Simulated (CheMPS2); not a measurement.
# BCl3 (boron trichloride) at DMRG/ANO-RCC-MB, part 2 of 2

CheMPS2 1.8.12. The steps go on from the part before.

**3. The distorted shape: the energy at DMRG/ANO-RCC-MB**

Contents of prepare.py:

```python
from pyscf import ao2mo, cc, dft, gto, mcscf, mp, scf
from pyscf.tools import fcidump

mol = gto.M(atom="mol.xyz", basis="ano-rcc-mb", spin=0, verbose=3)
print("basis functions                = %d" % (mol.nao))
mf = scf.RHF(mol)
mf.conv_tol = 1e-10
mf.max_cycle = 200
mf.kernel()
if not mf.converged:
    mf = mf.newton().run(mf.mo_coeff, mf.mo_occ)
print(f"E(SCF)                         = {mf.e_tot:.10f}")
# MP2, CCSD and CCSD(T) with the same frozen core
ref = mf
pt = mp.MP2(ref, frozen=16).run()
mycc = cc.CCSD(ref, frozen=16)
mycc.max_cycle = 150
mycc.kernel()
print(f"MP2 total energy               = {pt.e_tot:.10f}")
if mycc.converged:
    print(f"E(CCSD)                        = {mycc.e_tot:.10f}")
    print(f"CCSD(T) total energy           = {mycc.e_tot + mycc.ccsd_t():.10f}")
    print(f"T1                             = {mycc.get_t1_diagnostic():.4f}")
# a few density functionals on the same geometry and basis
ks = dft.RKS(mol, xc="tpss").set(conv_tol=1e-9, verbose=3).run()
if ks.converged:
    print(f"E(TPSS)                        = {ks.e_tot:.8f}")
ks = dft.RKS(mol, xc="m06l").set(conv_tol=1e-9, verbose=3).run()
if ks.converged:
    print(f"E(M06-L)                       = {ks.e_tot:.8f}")
ks = dft.RKS(mol, xc="pbe0").set(conv_tol=1e-9, verbose=3).run()
if ks.converged:
    print("E(PBE0)                        = %.8f" % (ks.e_tot))
ks = dft.RKS(mol, xc="hse06").set(conv_tol=1e-9, verbose=3).run()
if ks.converged:
    print("E(HSE06)                       = %.8f" % (ks.e_tot))
# rotate to MP2 natural orbitals
occ_no, mo = mcscf.addons.make_natural_orbitals(mp.MP2(mf, frozen=16).run())
mf.mo_coeff = mo
# write the integrals of the correlated orbitals
cas = mcscf.CASCI(mf, 16, 24)
h1, ecore = cas.get_h1eff()
fcidump.from_integrals("FCIDUMP", h1, cas.get_h2eff(), 16, 24, nuc=ecore, ms=0)
```

Contents of chemps2.input:

```
FCIDUMP = FCIDUMP
GROUP = 0
MULTIPLICITY = 1
NELECTRONS = 24
IRREP = 0
EXCITATION = 0
SWEEP_STATES = 25, 50, 100, 200, 200
SWEEP_ENERGY_CONV = 1e-04, 1e-04, 1e-04, 1e-04, 1e-06
SWEEP_MAX_SWEEPS = 3, 4, 4, 2, 6
SWEEP_NOISE_PREFAC = 0.5, 0.05, 0.05, 0.005, 0.0
SWEEP_DVDSON_RTOL = 3e-04, 3e-04, 3e-04, 3e-04, 3e-05
NOCC = 0
NACT = 16
NVIR = 0
MOLCAS_FIEDLER = FALSE
PRINT_CORR = TRUE
TMP_FOLDER = .
```

Launch:

```bash
$ python prepare.py && chemps2 --file=chemps2.input
```

The log of the run:

```text
$ python prepare.py
basis functions                = 32
converged SCF energy = -1401.76816091303
E(SCF)                         = -1401.7681609130
E(RMP2) = -1401.88763735421  E_corr = -0.119476441181154
E(SCS-RMP2) = -1401.89869727512  E_corr = -0.130536362091532
E(CCSD) = -1401.938935492949  E_corr = -0.1707745799208153
MP2 total energy               = -1401.8876373542
E(CCSD)                        = -1401.9389354929
CCSD(T) correction = -0.0121219250617208
CCSD(T) total energy           = -1401.9510574180
T1                             = 0.0542
SCF not converged.
SCF energy = -1404.11052605942
SCF not converged.
SCF energy = -1403.9690893438
SCF not converged.
SCF energy = -1403.18454666785
converged SCF energy = -1403.69587621401
E(HSE06)                       = -1403.69587621
E(RMP2) = -1401.88763735421  E_corr = -0.119476441181154
E(SCS-RMP2) = -1401.89869727512  E_corr = -0.130536362091532

$ chemps2 --file=chemps2.input

Running chemps2 version 1.8.12 () with the following options:

   FCIDUMP            = FCIDUMP
   GROUP              = c1
   MULTIPLICITY       = 1
   NELECTRONS         = 24
   IRREP              = A
   EXCITATION         = 0
   SWEEP_STATES       = [ 25 ; 50 ; 100 ; 200 ; 200 ]
   SWEEP_ENERGY_CONV  = [ 0.0001 ; 0.0001 ; 0.0001 ; 0.0001 ; 1e-06 ]
   SWEEP_MAX_SWEEPS   = [ 3 ; 4 ; 4 ; 2 ; 6 ]
   SWEEP_NOISE_PREFAC = [ 0.5 ; 0.05 ; 0.05 ; 0.005 ; 0 ]
   SWEEP_DVDSON_RTOL  = [ 0.0003 ; 0.0003 ; 0.0003 ; 0.0003 ; 3e-05 ]
   NOCC               = [ 0 ]
   NACT               = [ 16 ]
   NVIR               = [ 0 ]
   MOLCAS_2RDM        =
   MOLCAS_3RDM        =
   MOLCAS_F4RDM       =
   MOLCAS_FOCK        =
   MOLCAS_FIEDLER     = FALSE
   MOLCAS_MPS         = FALSE
   MOLCAS_STATE_AVG   = FALSE
   PRINT_CORR         = TRUE
   TMP_FOLDER         = .

CheMPS2::Hamiltonian : Reading FCIDUMP file FCIDUMP
CheMPS2::Hamiltonian : Finished reading FCIDUMP file FCIDUMP

   CheMPS2: a spin-adapted implementation of DMRG for ab initio quantum chemistry

   Stats: nIt(DAVIDSON) = 17
Energy at sites (14, 15) is -1400.55686755563
   Stats: nIt(DAVIDSON) = 14
Energy at sites (13, 14) is -1401.12094248306
   Stats: nIt(DAVIDSON) = 17
Energy at sites (12, 13) is -1401.78240763431
   Stats: nIt(DAVIDSON) = 9
Energy at sites (11, 12) is -1401.90483843193
   Stats: nIt(DAVIDSON) = 5
Energy at sites (10, 11) is -1401.90234957125
   Stats: nIt(DAVIDSON) = 4
Energy at sites (9, 10) is -1401.90500172139
   Stats: nIt(DAVIDSON) = 4
Energy at sites (8, 9) is -1401.90488347613
   Stats: nIt(DAVIDSON) = 4
Energy at sites (7, 8) is -1401.90535560114
   Stats: nIt(DAVIDSON) = 3
Energy at sites (6, 7) is -1401.9058818871
   Stats: nIt(DAVIDSON) = 3
Energy at sites (5, 6) is -1401.90604081635
   Stats: nIt(DAVIDSON) = 3
Energy at sites (4, 5) is -1401.90617666278
   Stats: nIt(DAVIDSON) = 3
Energy at sites (3, 4) is -1401.90642587201
   Stats: nIt(DAVIDSON) = 3
Energy at sites (2, 3) is -1401.90646936646
   Stats: nIt(DAVIDSON) = 1
Energy at sites (1, 2) is -1401.90646936646
******************************************************************
***  Information on left sweep 0 of instruction 0:
***     Elapsed wall time        = 1.803071 seconds
***     Minimum energy           = -1401.90646936646
***     Maximum discarded weight = 0
******************************************************************
   Stats: nIt(DAVIDSON) = 1
Energy at sites (0, 1) is -1401.90646936646
   Stats: nIt(DAVIDSON) = 1
Energy at sites (1, 2) is -1401.90646936646
   Stats: nIt(DAVIDSON) = 1
Energy at sites (2, 3) is -1401.90646936646
   Stats: nIt(DAVIDSON) = 2
Energy at sites (3, 4) is -1401.90647498583
   Stats: nIt(DAVIDSON) = 3
Energy at sites (4, 5) is -1401.9064808947
   Stats: nIt(DAVIDSON) = 3
Energy at sites (5, 6) is -1401.90648453373
   Stats: nIt(DAVIDSON) = 4
Energy at sites (6, 7) is -1401.90691375675
   Stats: nIt(DAVIDSON) = 4
Energy at sites (7, 8) is -1401.90731771288
   Stats: nIt(DAVIDSON) = 4
Energy at sites (8, 9) is -1401.90790694581
   Stats: nIt(DAVIDSON) = 5
Energy at sites (9, 10) is -1401.91277878847
   Stats: nIt(DAVIDSON) = 6
Energy at sites (10, 11) is -1401.91698775353
   Stats: nIt(DAVIDSON) = 8
Energy at sites (11, 12) is -1401.93409741271
   Stats: nIt(DAVIDSON) = 5
Energy at sites (12, 13) is -1401.92961232364
   Stats: nIt(DAVIDSON) = 1
Energy at sites (13, 14) is -1401.92961230315
******************************************************************
***  Information on right sweep 0 of instruction 0:
[... 1 line left out ...]
***     Minimum energy           = -1401.93409741271
***     Maximum discarded weight = 0.00367439042173787
[... 6 lines left out ...]
***     Minimum energy           = -1401.93585193886
***     Maximum discarded weight = 0.00514317330418318
[... 5 lines left out ...]
***     Minimum energy           = -1401.94075522505
***     Maximum discarded weight = 0.00635325350671114
[... 6 lines left out ...]
***     Minimum energy           = -1401.94076004334
***     Maximum discarded weight = 0.00618456838691123
[... 5 lines left out ...]
***     Minimum energy           = -1401.9404445366
***     Maximum discarded weight = 0.00610521688351408
[... 7 lines left out ...]
***     Maximum discarded weight during the last sweep     = 0.00610521688351408
[... 5 lines left out ...]
***     Minimum energy           = -1401.94470500594
***     Maximum discarded weight = 2.95739602618708e-05
[... 5 lines left out ...]
***     Minimum energy           = -1401.94597319901
***     Maximum discarded weight = 0.00027870422464658
[... 6 lines left out ...]
***     Minimum energy           = -1401.94597733457
***     Maximum discarded weight = 0.000280330124144691
[... 5 lines left out ...]
***     Minimum energy           = -1401.9461077036
***     Maximum discarded weight = 0.000258696035000381
[... 6 lines left out ...]
***     Minimum energy           = -1401.9461076502
***     Maximum discarded weight = 0.000258578796005296
[... 5 lines left out ...]
***     Minimum energy           = -1401.94610781538
***     Maximum discarded weight = 0.000255761258969254
[... 7 lines left out ...]
***     Maximum discarded weight during the last sweep     = 0.000255761258969254
[... 5 lines left out ...]
***     Minimum energy           = -1401.94731526911
***     Maximum discarded weight = 1.16178706245122e-05
[... 5 lines left out ...]
***     Minimum energy           = -1401.9475848257
***     Maximum discarded weight = 6.32195734838079e-05
[... 6 lines left out ...]
***     Minimum energy           = -1401.94766373388
***     Maximum discarded weight = 6.38121399599995e-05
[... 5 lines left out ...]
***     Minimum energy           = -1401.94769691315
***     Maximum discarded weight = 6.67903770136739e-05
[... 7 lines left out ...]
***     Maximum discarded weight during the last sweep     = 6.67903770136739e-05
[... 5 lines left out ...]
***     Minimum energy           = -1401.94791266587
***     Maximum discarded weight = 1.59877666105805e-06
[... 5 lines left out ...]
***     Minimum energy           = -1401.94793321564
***     Maximum discarded weight = 4.28898131441538e-06
[... 6 lines left out ...]
***     Minimum energy           = -1401.94794402454
***     Maximum discarded weight = 4.27298999105405e-06
[... 5 lines left out ...]
***     Minimum energy           = -1401.94794542742
***     Maximum discarded weight = 4.48865768412005e-06
[... 7 lines left out ...]
***     Maximum discarded weight during the last sweep     = 4.48865768412005e-06
[... 5 lines left out ...]
***     Minimum energy           = -1401.9479454449
***     Maximum discarded weight = 4.50317353561876e-06
[... 5 lines left out ...]
***     Minimum energy           = -1401.94794554338
***     Maximum discarded weight = 4.5121349851504e-06
[... 6 lines left out ...]
***     Minimum energy encountered during the last sweep   = -1401.94794554338
***     Maximum discarded weight during the last sweep     = 4.5121349851504e-06
******************************************************************
********************************************
***  2-RDM and Correlations calculation  ***
********************************************
   N(N-1)                     = 552
   Double trace of DMRG 2-RDM = 552
   Econst + 0.5 * trace(2DM-A * Ham) = -1401.94793383417
   NOON of irrep A = [ 1.99996861130412 , 1.99991449842786 , 1.99982196476873 , 1.99931053979864 , 1.99910912489701 , 1.99500823444846 , 1.99381445667938 , 1.98757895274696 , 1.97890815538346 , 1.9781917656836 , 1.97588467717211 , 1.24450550682972 , 0.758871914650497 , 0.0407600689123937 , 0.0272429923688343 , 0.0211085359282117 ].
   Single-orbital entropies (Hamiltonian index order is used!) = [ 0.00348184377734599 , 0.00358228451880698 , 0.00342881537769729 , 0.00745208565000379 , 0.00391479015891735 , 0.037817541606222 , 0.0513115797156667 , 0.0707927916318374 , 0.122123514367693 , 0.127522455388858 , 0.124180690895106 , 0.970594346528793 , 0.975661518022662 , 0.190124915271526 , 0.134088412727078 , 0.115359901325711 ].
   Idistance(0) = 2.5491964318514
   Idistance(1) = 5.37356748360051
   Idistance(2) = 22.3190450010103
***************************************************
***  Timing information 2-RDM and Correlations  ***
***************************************************
***     Elapsed wall time        = 2.439308 seconds
***************************************************
--------------------------------------------------------
Spin correlation function = 4 * ( < S_i^z S_j^z > - < S_i^z > * < S_j^z > )
Hamiltonian index order is used!

   Columns 1 to 8

    0.000307   -0.000072   -0.000000   -0.000113   -0.000006   -0.000005   -0.000004   -0.000011
   -0.000072    0.000332   -0.000000   -0.000098   -0.000006   -0.000006   -0.000006   -0.000016
   -0.000000   -0.000000    0.000343   -0.000000   -0.000000   -0.000000   -0.000002   -0.000001
[... 12 lines of this table left out ...]
   -0.000007   -0.000038    0.000003   -0.000173   -0.000013    0.000023    0.000117   -0.000100

   Columns 9 to 16

   -0.000011   -0.000006   -0.000014   -0.000015   -0.000019   -0.000025    0.000002   -0.000007
   -0.000015   -0.000005   -0.000025   -0.000043    0.000001   -0.000011    0.000006   -0.000038
   -0.000015   -0.000011   -0.000004    0.000029   -0.000032   -0.000311    0.000002    0.000003
[... 12 lines of this table left out ...]
    0.000894   -0.000337   -0.007874   -0.002283   -0.002537   -0.001173   -0.003108    0.016604

--------------------------------------------------------
Spin-flip correlation function = < S_i^+ S_j^- > + < S_i^- S_j^+ >
Hamiltonian index order is used!

   Columns 1 to 8

    0.000307   -0.000072   -0.000000   -0.000113   -0.000006   -0.000005   -0.000004   -0.000011
   -0.000072    0.000332   -0.000000   -0.000098   -0.000006   -0.000006   -0.000006   -0.000016
   -0.000000   -0.000000    0.000343   -0.000000   -0.000000   -0.000000   -0.000002   -0.000001
[... 12 lines of this table left out ...]
   -0.000007   -0.000038    0.000003   -0.000173   -0.000013    0.000023    0.000117   -0.000100

   Columns 9 to 16

   -0.000011   -0.000006   -0.000014   -0.000015   -0.000019   -0.000025    0.000002   -0.000007
   -0.000015   -0.000005   -0.000025   -0.000043    0.000001   -0.000011    0.000006   -0.000038
   -0.000015   -0.000011   -0.000004    0.000029   -0.000032   -0.000311    0.000002    0.000003
[... 12 lines of this table left out ...]
    0.000894   -0.000337   -0.007874   -0.002283   -0.002537   -0.001173   -0.003108    0.016604

--------------------------------------------------------
Density correlation function = < n_i n_j > - < n_i > * < n_j >
Hamiltonian index order is used!

   Columns 1 to 8

    0.000481    0.000072    0.000000    0.000113    0.000006    0.000009    0.000008    0.000031
    0.000072    0.000460    0.000000    0.000098    0.000006    0.000006    0.000008    0.000027
    0.000000    0.000000    0.000379    0.000000    0.000000   -0.000001    0.000007   -0.000003
[... 12 lines of this table left out ...]
   -0.000301   -0.000323   -0.000014   -0.000775   -0.000067   -0.001407   -0.001958   -0.003079

   Columns 9 to 16

    0.000015    0.000013    0.000022   -0.000017   -0.000044   -0.000093   -0.000316   -0.000301
    0.000018    0.000014    0.000030    0.000002   -0.000067   -0.000081   -0.000271   -0.000323
    0.000008    0.000019    0.000013    0.000171   -0.000224   -0.000341   -0.000014   -0.000014
[... 12 lines of this table left out ...]
   -0.004731   -0.007823   -0.019577   -0.001180    0.001147    0.007344    0.005345    0.027399

--------------------------------------------------------
Singlet diradical correlation function = < d_i,up d_j,down > + < d_i,down d_j,up > - < d_i,up > * < d_j,down > - < d_i,down > * < d_j,up >
Hamiltonian index order is used!

   Columns 1 to 8

   -0.000000    0.000072    0.000000    0.000113    0.000006    0.000007    0.000006    0.000021
    0.000072   -0.000000    0.000000    0.000098    0.000006    0.000006    0.000007    0.000022
    0.000000    0.000000   -0.000000    0.000000    0.000000   -0.000000    0.000004   -0.000000
[... 12 lines of this table left out ...]
    0.000088    0.000113    0.000006    0.000332    0.000028    0.000615    0.000791    0.001458

   Columns 9 to 16

    0.000014    0.000010    0.000018    0.000026    0.000028    0.000035    0.000073    0.000088
    0.000016    0.000010    0.000028    0.000048    0.000025    0.000027    0.000061    0.000113
    0.000013    0.000015    0.000009    0.000044    0.000081    0.000314    0.000006    0.000006
[... 12 lines of this table left out ...]
    0.001745    0.002831    0.009874    0.002813    0.002521    0.003973    0.004103   -0.000138

--------------------------------------------------------
Two-orbital mutual information = 0.5 * ( s1(i) + s1(j) - s2(i,j) ) * ( 1 - delta(i,j) )
Hamiltonian index order is used!

   Columns 1 to 8

    0           0.000438    0.000001    0.000442    0.000016    0.000059    0.000031    0.000048
    0.000438    0           0.000001    0.000366    0.000015    0.000045    0.000025    0.000041
    0.000001    0.000001    0           0.000000    0.000008    0.000000    0.000004    0.000001
[... 12 lines of this table left out ...]
    0.000443    0.000545    0.000006    0.001316    0.000045    0.001574    0.002002    0.003550

   Columns 9 to 16

    0.000035    0.000094    0.000137    0.000026    0.000030    0.000079    0.000424    0.000443
    0.000032    0.000071    0.000200    0.000048    0.000037    0.000057    0.000330    0.000545
    0.000195    0.000011    0.000006    0.000159    0.000186    0.001312    0.000005    0.000006
[... 12 lines of this table left out ...]
    0.005208    0.009396    0.038961    0.002077    0.001826    0.008642    0.007893    0

--------------------------------------------------------
```

It took 2.2 min on 1 thread of Arm Neoverse V1, shared host; peak memory 0.25 GiB.

**4. Results**

The summary covers parts 1 to 2.

At DMRG/ANO-RCC-MB, 16 core orbitals frozen:

| quantity | value |
| --- | --- |
| run 1, DMRG/ANO-RCC-MB: total energy | -1402.03804 Eh |
| run 1, DMRG/ANO-RCC-MB: T1 diagnostic of the CCSD step | 0.012 |
| distorted shape: total energy | -1401.94795 Eh |
| distorted shape: T1 diagnostic of the CCSD step | 0.054 |
| energy change with the Cl1–B2 bond stretched from 1.737 to 3.822 Å | 2.452 eV |

What this shows: With the Cl1–B2 bond stretched from 1.737 to 3.822 Å the energy rises by 2.45 eV (237 kJ/mol). The first shape isn't relaxed at this level, so the change isn't measured from a minimum. The minimal basis adds a large error of its own. The basis (run 1, DMRG/ANO-RCC-MB) was made for a relativistic Hamiltonian, but the run is non-relativistic. The T1 diagnostic (distorted shape) of 0.054 is above the customary mark for such species, so a single reference may not serve. The basis (distorted shape) was made for a relativistic Hamiltonian, but the run is non-relativistic.
